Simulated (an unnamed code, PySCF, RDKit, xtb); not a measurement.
# Which structure has the formula CH2Cl2?

Task: start from the formula CH2Cl2, draw up candidate structures, narrow them down in stages, and characterise the one that lies lowest at 298.15 K.

The funnel: GFN2-xTB relaxations, single points with a density functional, relaxations at BLYP-D3(BJ)/def2-SVP, harmonic vibrations, and a last energy at a higher level. All values are calculated.

## 1. Candidates

All bonding patterns within simple valence rules are listed by program: one Lewis structure each, at most two rings and one unusual centre or charged pair. O–O, O–halogen and N–halogen bonds and N–N–N chains are not drawn. That gives 1 candidate.

```
label  SMILES     spin
 c984   ClCCl  singlet
```

Candidates are built by distance geometry, with a force field where one applies, in up to four conformers (letters a to d). 6 starts with atoms placed at random are added, to find patterns that the rules miss.

## 2. First filter: tight binding

All 7 starts are relaxed the same way. One of them, c490 (atoms placed at random), in full:

Input file start.xyz:

```xyz
5
c490
C      0.330670    -0.196360    -0.511960
Cl    -1.610320     0.567180    -0.416350
Cl     1.716160     0.261970     0.916790
H     -0.813930     0.248400    -1.304760
H      0.661420     1.111060    -0.819180
```

The run is started by

```console
xtb start.xyz --gfn 2 --opt
```

Output (excerpt; [...] marks lines left out):

```text
* xtb version 6.7.1
[...]
          :  # basis functions                  26          :
[...]
          :  # electrons                        20          :
[...]
          :  Hamiltonian                  GFN2-xTB          :
[...]
          :  net charge                          0          :
          :  unpaired electrons                  0          :
[...]
   *** convergence criteria satisfied after 16 iterations ***
[...]
   *** GEOMETRY OPTIMIZATION CONVERGED AFTER 34 ITERATIONS ***
[...]
   *** convergence criteria satisfied after 3 iterations ***
[...]
         ::                     SUMMARY                     ::
         :::::::::::::::::::::::::::::::::::::::::::::::::::::
         :: total energy             -12.245967700983 Eh    ::
         :: gradient norm              0.000693428166 Eh/a0 ::
         :: HOMO-LUMO gap              6.149711529393 eV    ::
         ::.................................................::
         :: SCC energy               -12.287974548008 Eh    ::
         :: -> isotropic ES            0.009195703024 Eh    ::
         :: -> anisotropic ES          0.000752969047 Eh    ::
         :: -> anisotropic XC          0.003709993412 Eh    ::
         :: -> dispersion             -0.002374400384 Eh    ::
         :: repulsion energy           0.042006847026 Eh    ::
         :: add. restraining           0.000000000000 Eh    ::
         :: total charge               0.000000000000 e     ::
         :::::::::::::::::::::::::::::::::::::::::::::::::::::
[...]
        10        2.0000           -0.4303405             -11.7102 (HOMO)
        11                         -0.2043428              -5.5605 (LUMO)
[...]
     #   Z          covCN         q      C6AA      α(0)
     1   6 C        3.626     0.093    19.438     6.352
     2  17 Cl       1.013    -0.146   103.743    15.583
     3  17 Cl       1.013    -0.146   103.728    15.582
     4   1 H        0.925     0.099     1.790     2.092
     5   1 H        0.925     0.099     1.790     2.092
[...]
     #   Z sym  total        # sym  WBO       # sym  WBO       # sym  WBO
 ---------------------------------------------------------------------------
     1   6 C    3.920 --     3 Cl   0.984     2 Cl   0.983     5 H    0.976
                             4 H    0.976
     2  17 Cl   1.045 --     1 C    0.983
     3  17 Cl   1.046 --     1 C    0.984
     4   1 H    0.990 --     1 C    0.976
     5   1 H    0.990 --     1 C    0.976
 ---------------------------------------------------------------------------
[...]
molecular dipole:
                 x           y           z       tot (Debye)
 q only:        0.280      -0.078      -0.725
   full:        0.248      -0.069      -0.648       1.772
molecular quadrupole (traceless):
[...]
          | TOTAL ENERGY              -12.245967700983 Eh   |
          | GRADIENT NORM               0.000693428166 Eh/α |
          | HOMO-LUMO GAP               6.149711529393 eV   |
           -------------------------------------------------
[...]
```

## 3. Distinct minima at GFN2-xTB

7 of the 7 relaxations converged; 2 ended on a minimum already found. 5 distinct structures remain:

```csv
label,start,SMILES after,spin,energy (kcal/mol),note
c668,random and drawn,ClCCl,singlet,0.0,
c135,random,[Cl][CH][ClH] ‡,singlet,74.8,
c300,random,Cl.[CH]Cl,singlet,84.0,fell apart
c679,random,Cl.[CH]Cl,singlet,84.1,fell apart
c358,random,[C][Cl][Cl].[H][H] ‡,singlet,137.2,fell apart
```

‡ marks the bonded skeleton alone, with all bonds drawn single: no Lewis structure was assigned that passes a check against the bond lengths.

## 4. Single points on the low minima

A choice of the minima (the low ones first, few conformers of a pattern, up to a cap) and the lowest that fell apart get a single point at r2SCAN-D4/def2-SVP on the tight-binding geometry, and one at HF/STO-3G for comparison. The lowest singlets are also tried as triplets at the same geometry (label ending in t). The first, c668:

Input file input.yaml:

```yaml
basis:
  gaussian:
    orbitals: def2-SVP
crystal:
  periodic: [false, false, false]
  atoms:
    - symbol: C
      position_ang: [-0.075625, 0.682840, -0.018948]
    - symbol: Cl
      position_ang: [0.873637, 0.532891, 1.468996]
    - symbol: Cl
      position_ang: [0.781711, -0.021025, -1.399887]
    - symbol: H
      position_ang: [-1.012044, 0.143784, 0.115144]
    - symbol: H
      position_ang: [-0.236570, 1.740931, -0.218245]
hamiltonian:
  xc: r2scan
  dispersion: d4
scf:
  lower_state_search: "off"
```

The run is started by

```console
dft run input.yaml --threads 1 --pin off --max-ram 2610MiB --events-out events.jsonl --progress --plain --runs-dir runs
```

Output:

```text
Warning: RAYON_NUM_THREADS=1 ignored (pool sized by the plan → 1); use --threads N
Functional definition: r2SCAN
  name "r2SCAN"
  parameter k0 = 0.174
  parameter k1 = 0.065
  parameter a1 = 4.9479
  exchange = r2scan_x(k0 = k0, k1 = k1, a1 = a1)
  correlation = r2scan_c
these checks for a lower state are left out or cut short: stability, starts, cluster_reference, orbital_swaps, neighbouring_geometries, increment
664 factors; their error is unknown
mean field evaluation 1: about -26102.2354 eV, gradient 2.5e1 eV
mean field evaluation 2: about -26100.1947 eV, gradient 3.7e1 eV
mean field evaluation 4: about -26103.7981 eV, gradient 4.5e-1 eV
mean field evaluation 8: about -26103.7654 eV, gradient 6.2e-3 eV
mean field -26103.76535683 eV, -959.2956830957 hartree, gradient 5.5e-6 eV, S^2 0.000000; 0 other end points of the search recorded, 0 dependent functions left out
reference -26103.76536194 eV, -959.2956832837 hartree; 21, 21 occupied and 39, 39 virtual orbitals, 664 factors
Total energy: -26103.78566698 eV, -959.2964294799 hartree
Checks for a lower state left out: stability, starts, cluster_reference, orbital_swaps, neighbouring_geometries, increment
```

Wall time 3 s (1 thread of AMD EPYC (Zen 3), shared host).

Relative energies in kcal/mol, each column from its lowest structure that stays in one piece:

```csv
label,SMILES,spin,GFN2-xTB,HF/STO-3G,r2SCAN-D4/def2-SVP
c668,ClCCl,singlet,0.0,0.0,0.0
c300,Cl.[CH]Cl,singlet,84.0,117.9,89.1
c135,[Cl][CH][ClH] ‡,singlet,74.8,130.6,96.2
c135t,[Cl][CH][ClH] ‡,triplet,–,–,146.2
c668t,ClCCl,triplet,–,–,152.2
```

‡ marks the bonded skeleton alone, with all bonds drawn single: no Lewis structure was assigned that passes a check against the bond lengths.

## 5. Refinement at BLYP-D3(BJ)/def2-SVP

3 candidates are relaxed at BLYP-D3(BJ)/def2-SVP (chosen among the lowest in one piece, with other spins of them). The first, c668:

Input file input.yaml:

```yaml
crystal:
  periodic: [false, false, false]
  atoms:
    - {symbol: C, position_ang: [-0.075625, 0.682840, -0.018948]}
    - {symbol: Cl, position_ang: [0.873637, 0.532891, 1.468996]}
    - {symbol: Cl, position_ang: [0.781711, -0.021025, -1.399887]}
    - {symbol: H, position_ang: [-1.012044, 0.143784, 0.115144]}
    - {symbol: H, position_ang: [-0.236570, 1.740931, -0.218245]}
basis:
  gaussian: {orbitals: def2-SVP}
hamiltonian: {xc: {name: BLYP}, dispersion: d3bj}
scf: {lower_state_search: "off"}
relax: {f_tol: 0.003}
```

The run is started by

```console
dft run input.yaml --threads 1 --pin off --max-ram 2610MiB --events-out events.jsonl --progress --plain --runs-dir runs
```

Output (excerpt; [...] marks lines left out):

```text
Warning: RAYON_NUM_THREADS=1 ignored (pool sized by the plan → 1); use --threads N
[...]
Functional definition: BLYP
  name "BLYP"
[...]
664 factors; their error is unknown
[...]
mean field -26105.04825913 eV, -959.3428288857 hartree, gradient 3.0e-6 eV, S^2 0.000000; 0 other end points of the search recorded, 0 dependent functions left out
[...]
reference -26105.04851597 eV, -959.3428383245 hartree; 21, 21 occupied and 39, 39 virtual orbitals, 664 factors
relax step   1: F+E_penalty+E_count = -26105.26854074 eV  Δ(F+E_penalty+E_count) = +0.000e0 eV  max|allowed force component| = 8.202e-1 eV/Å  Δτ_max = 0.0000 Å  (14 SCF iters, accepted)
[...]
relax step   5: F+E_penalty+E_count = -26105.31136335 eV  Δ(F+E_penalty+E_count) = -1.055e-5 eV  max|allowed force component| = 4.869e-3 eV/Å  Δτ_max = 0.0010 Å  (11 SCF iters, accepted)
[...]
relax step   6: F+E_penalty+E_count = -26105.31136459 eV  Δ(F+E_penalty+E_count) = -1.244e-6 eV  max|allowed force component| = 1.223e-3 eV/Å  Δτ_max = 0.0003 Å  (11 SCF iters, accepted)
Total energy: -26105.31162378 eV, -959.3525073581 hartree
Atom 0 at    -0.065463     0.678158    -0.018395 Å, force    -0.001223     0.000596    -0.000074 eV/Å
Atom 1 at     0.872337     0.543519     1.517405 Å, force     0.000415    -0.000238    -0.000157 eV/Å
Atom 2 at     0.777324    -0.029251    -1.448628 Å, force     0.000426    -0.000167     0.000208 eV/Å
Atom 3 at    -1.017289     0.138300     0.116347 Å, force     0.000154    -0.000171     0.000027 eV/Å
Atom 4 at    -0.235801     1.748695    -0.219670 Å, force     0.000227    -0.000020    -0.000004 eV/Å
Dipole moment:    -0.291179     0.137700    -0.017264 e Å
Checks for a lower state left out: stability, starts, cluster_reference, orbital_swaps, neighbouring_geometries, increment
```

Run time: 14 s. Hardware: 1 thread of AMD EPYC (Zen 3), shared host.

Energy change by step (eV): 0.0000, -0.0364, -0.0423, -0.0428, -0.0428, -0.0428.

After the run. Bond lengths: C1–Cl2 1.805 Å, C1–Cl3 1.805 Å, C1–H4 1.103 Å, C1–H5 1.103 Å. Angles: Cl2–C1–Cl3 113.7°, Cl2–C1–H4 107.9°, Cl2–C1–H5 107.9°, Cl3–C1–H4 107.9°, Cl3–C1–H5 107.9°, H4–C1–H5 111.4°.

## 6. Ranking at BLYP-D3(BJ)/def2-SVP

| label | spin | r2SCAN-D4/def2-SVP (kcal/mol) | BLYP-D3(BJ)/def2-SVP, relaxed (kcal/mol) | time | note |
| --- | --- | --- | --- | --- | --- |
| c668 | singlet | 0.0 | 0.0 | 14 s |  |
| c135 | singlet | 96.2 | 0.0 | 64 s | same minimum as c668 |
| c135t | triplet | 146.2 | 72.9 | 2.4 min | fell apart ([CH2]Cl.[Cl]) |

c668: Bond lengths: C1–Cl2 1.805 Å, C1–Cl3 1.805 Å, C1–H4 1.103 Å, C1–H5 1.103 Å. Angles: Cl2–C1–Cl3 113.7°, Cl2–C1–H4 107.9°, Cl2–C1–H5 107.9°, Cl3–C1–H4 107.9°, Cl3–C1–H5 107.9°, H4–C1–H5 111.4°.

c135: Bond lengths: C1–Cl2 1.805 Å, C1–Cl3 1.805 Å, C1–H4 1.103 Å, C1–H5 1.103 Å. Angles: Cl2–C1–Cl3 113.7°, Cl2–C1–H4 107.9°, Cl2–C1–H5 107.9°, Cl3–C1–H4 107.9°, Cl3–C1–H5 107.9°, H4–C1–H5 111.4°.

c135t: Bond lengths: C1–Cl2 1.703 Å, C1–H4 1.100 Å, C1–H5 1.139 Å. Angles: Cl2–C1–H4 120.0°, Cl2–C1–H5 116.2°, H4–C1–H5 120.1°. A long bond or contact: C1–Cl3 2.995 Å.

## 7. Are they minima? Harmonic frequencies

The lowest few in one piece go on as finalists (c135t drops out). Harmonic vibrations at BLYP-D3(BJ)/def2-SVP test each finalist and give the zero-point energy and the thermal terms. The first, c668:

Input file input.yaml:

```yaml
crystal:
  periodic: [false, false, false]
  atoms:
    - {symbol: C, position_ang: [-0.065463, 0.678158, -0.018395]}
    - {symbol: Cl, position_ang: [0.872337, 0.543519, 1.517405]}
    - {symbol: Cl, position_ang: [0.777324, -0.029251, -1.448628]}
    - {symbol: H, position_ang: [-1.017289, 0.138300, 0.116347]}
    - {symbol: H, position_ang: [-0.235801, 1.748695, -0.219670]}
basis:
  gaussian: {orbitals: def2-SVP}
magnetization: {spin_polarized: false, initial_magnetization: 0}
hamiltonian: {xc: {name: BLYP}, dispersion: d3bj}
scf: {lower_state_search: "off"}
phonons: {}
```

The run is started by

```console
dft run input.yaml --threads 1 --pin off --max-ram 2610MiB --events-out events.jsonl --progress --plain --runs-dir runs
```

Output (excerpt; [...] marks lines left out):

```text
Warning: RAYON_NUM_THREADS=1 ignored (pool sized by the plan → 1); use --threads N
[... 2 set-up lines as earlier in the session ...]
[...]
664 factors; their error is unknown
[...]
mean field -26105.09389480 eV, -959.3445059658 hartree, gradient 7.2e-6 eV, S^2 0.000000; 0 other end points of the search recorded, 0 dependent functions left out
[...]
reference -26105.09415399 eV, -959.3445154907 hartree; 21, 21 occupied and 39, 39 virtual orbitals, 664 factors
[...]
664 factors; their error is unknown
mean field -26105.09377241 eV, -959.3445014680 hartree, gradient 2.5e-6 eV, S^2 0.000000; 0 other end points of the search recorded, 0 dependent functions left out
[...]
reference -26105.09403156 eV, -959.3445109914 hartree; 21, 21 occupied and 39, 39 virtual orbitals, 664 factors
[...]
664 factors; their error is unknown
[...]
reference -26105.09411816 eV, -959.3445141741 hartree; 21, 21 occupied and 39, 39 virtual orbitals, 664 factors
Total energy: -26105.31162378 eV, -959.3525073581 hartree
Atom 0 at    -0.065463     0.678158    -0.018395 Å, force    -0.001242     0.000587    -0.000074 eV/Å
Atom 1 at     0.872337     0.543519     1.517405 Å, force     0.000417    -0.000235    -0.000157 eV/Å
Atom 2 at     0.777324    -0.029251    -1.448628 Å, force     0.000429    -0.000165     0.000207 eV/Å
Atom 3 at    -1.017289     0.138300     0.116347 Å, force     0.000164    -0.000164     0.000026 eV/Å
Atom 4 at    -0.235801     1.748695    -0.219670 Å, force     0.000233    -0.000023    -0.000003 eV/Å
Dipole moment:    -0.291178     0.137700    -0.017264 e Å
Vibrations: 266.09 670.41 677.66 860.70 1109.88 1227.11 1395.75 3026.60 3111.57 cm⁻¹, zero-point energy 0.765340 eV
Checks for a lower state left out: stability, starts, cluster_reference, orbital_swaps, neighbouring_geometries, increment
```

Run time: 19 s. Hardware: 1 thread of AMD EPYC (Zen 3), shared host.

## 8. Thermal terms of the finalists

At 298.15 K and 1 atm, ideal gas, rigid rotor and harmonic oscillator:

```csv
label,SMILES,spin,point group,lowest mode (cm⁻¹),zero-point (kcal/mol),G − E (kcal/mol)
c668,ClCCl,singlet,C2v,266,17.6,1.2
```

## 9. Last filter: a higher level

Single points at CCSD(T)/def2-TZVPP on the refined geometries decide the order.

c668, CCSD(T)/def2-TZVPP:

input.yaml, as its differences from that of step 7:

```diff
@@ -9,6 +9,6 @@
 basis:
-  gaussian: {orbitals: def2-SVP}
-magnetization: {spin_polarized: false, initial_magnetization: 0}
-hamiltonian: {xc: {name: BLYP}, dispersion: d3bj}
-scf: {lower_state_search: "off"}
-phonons: {}
+  gaussian:
+    orbitals: def2-TZVPP
+correlation:
+  method: ccsd_t
+  frozen_orbitals: {H: 0, Cl: 5, C: 1}
```

The run is started by

```console
dft run input.yaml --threads 1 --pin off --max-ram 2610MiB --events-out events.jsonl --progress --plain --runs-dir runs
```

Output (excerpt; [...] marks lines left out):

```text
Warning: RAYON_NUM_THREADS=1 ignored (pool sized by the plan → 1); use --threads N
Functional definition: HF
  name "HF"
[...]
844 factors; integrals over basis functions are off by at most 1.0e-3 eV
[...]
mean field -26070.15977994 eV, -958.0607009240 hartree, gradient 1.9e-6 eV, S^2 0.000000; 0 other end points of the search recorded, 0 dependent functions left out
11 core orbitals not correlated: weight in the atoms' cores, before any rotation towards them, 1.000 or more for the frozen orbitals, at most 0.000 for the correlated occupied ones
reference -26070.15977994 eV, -958.0607009240 hartree; 10, 10 occupied and 122, 122 virtual orbitals, 844 factors
second order -15.08423272 eV of doubles, -0.00000000 eV of singles
cycle   1  -15.75073090 eV  change   -6.7e-1 eV  update   7.7e-2
[...]
cycle   9  -16.18294308 eV  change    4.8e-6 eV  update   1.1e-5
perturbative correction -0.70507921 eV, -0.0259111830 hartree
Total energy: -26087.04780224 eV, -958.6813242961 hartree
```

It took 30 s on 1 thread of AMD EPYC (Zen 3), shared host; peak memory 0.61 GiB.

## 10. The ranking

Energies in kcal/mol from c668; G adds the thermal terms to the CCSD(T)/def2-TZVPP energy. The columns left of the relaxed level are at the tight-binding geometries.

```
label  SMILES     spin  GFN2-xTB  HF/STO-3G  r2SCAN-D4/def2-SVP  BLYP-D3(BJ)/def2-SVP  HF/def2-TZVPP  MP2/def2-TZVPP  CCSD(T)/def2-TZVPP    G  share at equilibrium     T1
 c668   ClCCl  singlet       0.0        0.0                 0.0                   0.0            0.0             0.0                 0.0  0.0               100.0 %  0.009
```

Lowest found: c668, `ClCCl`, a singlet of point group C2v. Bond lengths: C1–Cl2 1.805 Å, C1–Cl3 1.805 Å, C1–H4 1.103 Å, C1–H5 1.103 Å. Angles: Cl2–C1–Cl3 113.7°, Cl2–C1–H4 107.9°, Cl2–C1–H5 107.9°, Cl3–C1–H4 107.9°, Cl3–C1–H5 107.9°, H4–C1–H5 111.4°.

```xyz
5

C    -0.0655    0.6782   -0.0184
Cl    0.8723    0.5435    1.5174
Cl    0.7773   -0.0293   -1.4486
H    -1.0173    0.1383    0.1163
H    -0.2358    1.7487   -0.2197
```

## 11. Density, orbitals and dipole (PBE0/def2-TZVPD)

Input file input.yaml:

```yaml
basis:
  gaussian:
    orbitals: def2-TZVPD
crystal:
  periodic: [false, false, false]
  atoms:
    - symbol: C
      position_ang: [-0.065463, 0.678158, -0.018395]
    - symbol: Cl
      position_ang: [0.872337, 0.543519, 1.517405]
    - symbol: Cl
      position_ang: [0.777324, -0.029251, -1.448628]
    - symbol: H
      position_ang: [-1.017289, 0.138300, 0.116347]
    - symbol: H
      position_ang: [-0.235801, 1.748695, -0.219670]
hamiltonian:
  xc: {name: PBE0}
output: {forces: true, orbitals: {seedname: orbitals}}
```

The run is started by

```console
dft run input.yaml --threads 1 --pin off --max-ram 2610MiB --events-out events.jsonl --progress --plain --runs-dir runs
```

Output (excerpt; [...] marks lines left out):

```text
Warning: RAYON_NUM_THREADS=1 ignored (pool sized by the plan → 1); use --threads N
Functional definition: PBE0
  name "PBE0"
[...]
892 factors; their error is unknown
[...]
mean field -26106.48718896 eV, -959.3957085818 hartree, gradient 8.1e-6 eV, S^2 0.000000; 0 other end points of the search recorded, 0 dependent functions left out
[...]
reference -26106.48723506 eV, -959.3957102759 hartree; 21, 21 occupied and 126, 126 virtual orbitals, 892 factors
Total energy: -26106.48723506 eV, -959.3957102759 hartree
Atom 0 at    -0.065463     0.678158    -0.018395 Å, force     0.088885    -0.042034     0.005270 eV/Å
Atom 1 at     0.872337     0.543519     1.517405 Å, force    -0.436380     0.029172    -0.875093 eV/Å
Atom 2 at     0.777324    -0.029251    -1.448628 Å, force    -0.381868     0.357782     0.826580 eV/Å
Atom 3 at    -1.017289     0.138300     0.116347 Å, force     0.555294     0.220331    -0.060336 eV/Å
Atom 4 at    -0.235801     1.748695    -0.219670 Å, force     0.174069    -0.565251     0.103579 eV/Å
Dipole moment:    -0.317927     0.150349    -0.018850 e Å
```

Wall time 11 s (1 thread of AMD EPYC (Zen 3), shared host).

## 12. Frequencies after a tight-binding relaxation (GFN2-xTB)

Input file start.xyz:

```xyz
5
c668
C     -0.065463     0.678158    -0.018395
Cl     0.872337     0.543519     1.517405
Cl     0.777324    -0.029251    -1.448628
H     -1.017289     0.138300     0.116347
H     -0.235801     1.748695    -0.219670
```

The run is started by

```console
xtb start.xyz --gfn 2 --ohess tight
```

Output (excerpt; [...] marks lines left out):

```text
* xtb version 6.7.1
[...]
          :  # basis functions                  26          :
[...]
          :  # electrons                        20          :
[...]
          :  Hamiltonian                  GFN2-xTB          :
[...]
          :  net charge                          0          :
          :  unpaired electrons                  0          :
[...]
   *** convergence criteria satisfied after 11 iterations ***
[...]
   *** GEOMETRY OPTIMIZATION CONVERGED AFTER 6 ITERATIONS ***
[...]
   *** convergence criteria satisfied after 3 iterations ***
[...]
         ::                     SUMMARY                     ::
         :::::::::::::::::::::::::::::::::::::::::::::::::::::
         :: total energy             -12.245968343448 Eh    ::
         :: gradient norm              0.000014222039 Eh/a0 ::
         :: HOMO-LUMO gap              6.148910598273 eV    ::
         ::.................................................::
         :: SCC energy               -12.287974634059 Eh    ::
         :: -> isotropic ES            0.009197410141 Eh    ::
         :: -> anisotropic ES          0.000750144392 Eh    ::
         :: -> anisotropic XC          0.003712621265 Eh    ::
         :: -> dispersion             -0.002374347068 Eh    ::
         :: repulsion energy           0.042006290612 Eh    ::
         :: add. restraining           0.000000000000 Eh    ::
         :: total charge              -0.000000000000 e     ::
         :::::::::::::::::::::::::::::::::::::::::::::::::::::
[...]
        10        2.0000           -0.4303466             -11.7103 (HOMO)
        11                         -0.2043782              -5.5614 (LUMO)
[...]
     #   Z          covCN         q      C6AA      α(0)
     1   6 C        3.626     0.093    19.440     6.352
     2  17 Cl       1.013    -0.146   103.736    15.582
     3  17 Cl       1.013    -0.146   103.736    15.582
     4   1 H        0.925     0.099     1.790     2.092
     5   1 H        0.925     0.099     1.790     2.092
[...]
          | TOTAL ENERGY              -12.245968343448 Eh   |
          | TOTAL ENTHALPY            -12.213836399415 Eh   |
          | TOTAL FREE ENERGY         -12.244689824733 Eh   |
          | GRADIENT NORM               0.000014225757 Eh/α |
[...]
```

(Continued in part 2 of 2.)
